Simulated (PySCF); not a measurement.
# One shape, several levels: SOF2 (thionyl fluoride)

We compute a comparison of 4 runs (B3LYP/6-31G*, CAM-B3LYP/aug-cc-pVDZ, M06-2X/aug-cc-pVDZ, wB97M-V/aug-cc-pVDZ) of SOF2 (thionyl fluoride). The job is set up through a Python script.

Program for the calculation: PySCF 2.14.0.

1 further run of the same task is left out (set aside as unsound or not needed). Runs told in other sessions of the task aren't counted.

**What is known from experiment.**

Rotational spectroscopy of the gas gives, in the A-reduction, $A = 8614.8$ MHz, $B = 8356.95$ MHz and $C = 4952.94$ MHz, as compiled in a reference work [4]. These constants include vibrational averaging, which usually leaves them a few tenths of a percent below those of the static equilibrium structure. That difference far exceeds the last digits quoted, so a calculation without vibrational corrections should not be judged by them.

The molecule is pyramidal, with sulfur at the apex. Compiled bond lengths are $141.2$ pm for S–O [1] and $1.585 \pm 0.005$ Å for S–F [2]. The F–S–O angle is $106.8^\circ$ [1] and the F–S–F angle $92.8 \pm 1^\circ$ [2]. A rigid molecule built from these four values, with the most abundant isotopes, reproduces the three rotational constants to roughly $0.1\,\%$. This shows that the figures are mutually consistent, but not that they are independent.

The total dipole moment is $1.63$ D, also a compiled value [3]. By symmetry it lies in the mirror plane that contains the S–O bond.

The F 1s binding energy depends most on an outside calibration. Gas-phase photoelectron spectroscopy with Mg K$\alpha$ radiation puts it at $693.6$ eV, on a scale where F 1s of CHF$_3$ lies at $694.4$ eV [5]. Any revision of that reference moves the value equally. A Hartree–Fock orbital energy omits the relaxation around the core hole and so overestimates the binding energy.

Sources

[1] a printed reference work, on bond angles and electron pair repulsion in molecules
[2] a printed reference work, on bond lengths and angles of inorganic molecules
[3] a printed reference work, on dielectric and dipole properties of inorganic substances
[4] a printed reference work, on rotational and centrifugal distortion constants of asymmetric rotors
[5] a printed reference work, on fluorine core-level binding energies from photoelectron spectroscopy

The runs below aren't set against these values.

**1. The structure to begin with**

SOF2 has 4 atoms, charge 0, and is taken as a singlet. As SMILES, `O=S(F)F`. The coordinates come from a PBE0-D4/def2-TZVP relaxation.

Bond lengths: O1–S2 1.419 Å, S2–F3 1.588 Å, S2–F4 1.588 Å. Angles: O1–S2–F3 106.5°, O1–S2–F4 106.4°, F3–S2–F4 93.0°.

**2. The energy at B3LYP/6-31G(d) (spherical functions) (run 1)**

File calc.py:

```python
from pyscf import gto, dft

system = gto.Mole()
system.atom = '''
O    0.932400   0.066600  -1.017800
S   -0.151300  -0.426200  -0.245700
F   -1.124400   0.804200   0.000400
F    0.343300  -0.444600   1.263100
'''
system.max_memory = 1860
system.verbose = 4
system.basis = '6-31g*'
system.build()

ks = dft.RKS(system)
ks.xc = 'b3lyp'
ks.conv_tol = 1e-10
ks.grids.level = 5
ks.kernel()
if not ks.converged:
    ks = ks.newton().run(ks.mo_coeff, ks.mo_occ)

etot = ks.e_tot
print(f'total energy: {etot:.8f} hartree')
```

Started as:

```console
$ OMP_NUM_THREADS=1 python calc.py
```

The program printed:

```text
PySCF version 2.14.0

[... 74 lines left out ...]
converged SCF energy = -673.035191378644
total energy: -673.03519138 hartree
```

It took 8.7 s on 1 thread of Arm Neoverse V1, shared host; peak memory 0.32 GiB.

**3. The energy at CAM-B3LYP/aug-cc-pVDZ (run 2)**

File job.py:

```python
# O=S(F)F
from pyscf import gto, dft

mol = gto.M(
    atom='''
O      1.761981     0.125856    -1.923363
S     -0.285916    -0.805401    -0.464306
F     -2.124808     1.519718     0.000756
F      0.648743    -0.840172     2.386913
''',
    charge=0,
    unit='bohr',
    verbose=3,
    max_memory=1860,
    basis='aug-cc-pvdz',
)

mf = dft.RKS(mol)
mf.xc = 'cam-b3lyp'
mf.grids.level = 5
mf.conv_tol = 1e-10
mf.kernel()
if not mf.converged:
    mf = mf.newton().run(mf.mo_coeff, mf.mo_occ)

e_tot = mf.e_tot
print('E(%s) = %.9f' % ('CAM-B3LYP', e_tot))
```

Started as:

```console
$ OMP_NUM_THREADS=1 python job.py
```

The program printed:

```text
converged SCF energy = -673.038948008272
E(CAM-B3LYP) = -673.038948008
```

Wall time 23 s (1 thread of Arm Neoverse V1, shared host); peak memory 0.48 GiB.

Run 3 isn't shown in full; the table further down has it.

**4. A single-point energy at wB97M-V/aug-cc-pVDZ (run 4)**

File calc.py:

```python
from pyscf import gto, dft

system = gto.M(
    atom='O 0.932400 0.066600 -1.017800; S -0.151300 -0.426200 -0.245700; F -1.124400 0.804200 0.000400; F 0.343300 -0.444600 1.263100',
    basis='aug-cc-pvdz',
    max_memory=1860,
    verbose=4,
)

mf = dft.RKS(system, xc='wb97m-v')
mf.grids.level = 5
mf.nlcgrids.level = 1
mf.conv_tol = 1e-10
mf.kernel()
if not mf.converged:
    mf = mf.newton().run(mf.mo_coeff, mf.mo_occ)

e_final = mf.e_tot
print('E = %.10f Eh' % e_final)
```

Started as:

```console
$ OMP_NUM_THREADS=1 python calc.py
```

The program printed:

```text
PySCF version 2.14.0

[... 84 lines left out ...]
converged SCF energy = -673.018978810752
E = -673.0189788108 Eh
```

Run time: 62 s. Hardware: 1 thread of Arm Neoverse V1, shared host; peak memory 0.53 GiB.

**5. The series**

| run | level | nlc grid | energy (Eh) | dipole moment (D) | HOMO energy (eV) | LUMO energy (eV) | wall time |
| --- | --- | --- | --- | --- | --- | --- | --- |
| 1 | B3LYP/6-31G* (spherical functions) | – | -673.035191 | 1.73 | -9.02 | -0.94 | 8.7 s |
| 2 | CAM-B3LYP/aug-cc-pVDZ | – | -673.038948 | 1.80 | -11.20 | -0.26 | 23 s |
| 3 | M06-2X/aug-cc-pVDZ | – | -672.981323 | 1.82 | -11.13 | -0.40 | 29 s |
| 4 | wB97M-V/aug-cc-pVDZ | 1 | -673.018979 | 1.79 | -12.09 | 0.65 | 62 s |

**6. Outcome**

| quantity | value |
| --- | --- |
| run 4: total energy | -673.01898 Eh |
| run 4: dipole moment | 1.79 D |
| run 4: HOMO energy | -12.09 eV |
| run 4: LUMO energy | 0.65 eV |
| run 4: HOMO–LUMO gap | 12.74 eV |

The dipole moment (its size) runs from 1.73 D (B3LYP/6-31G*) to 1.82 D (M06-2X/aug-cc-pVDZ). The two ends differ in method and basis. The HOMO–LUMO gap runs from 8.08 eV (B3LYP/6-31G*) to 12.74 eV (wB97M-V/aug-cc-pVDZ). Totals of different functionals can't be ranked against each other. All runs together took 2.1 min, the longest 62 s.
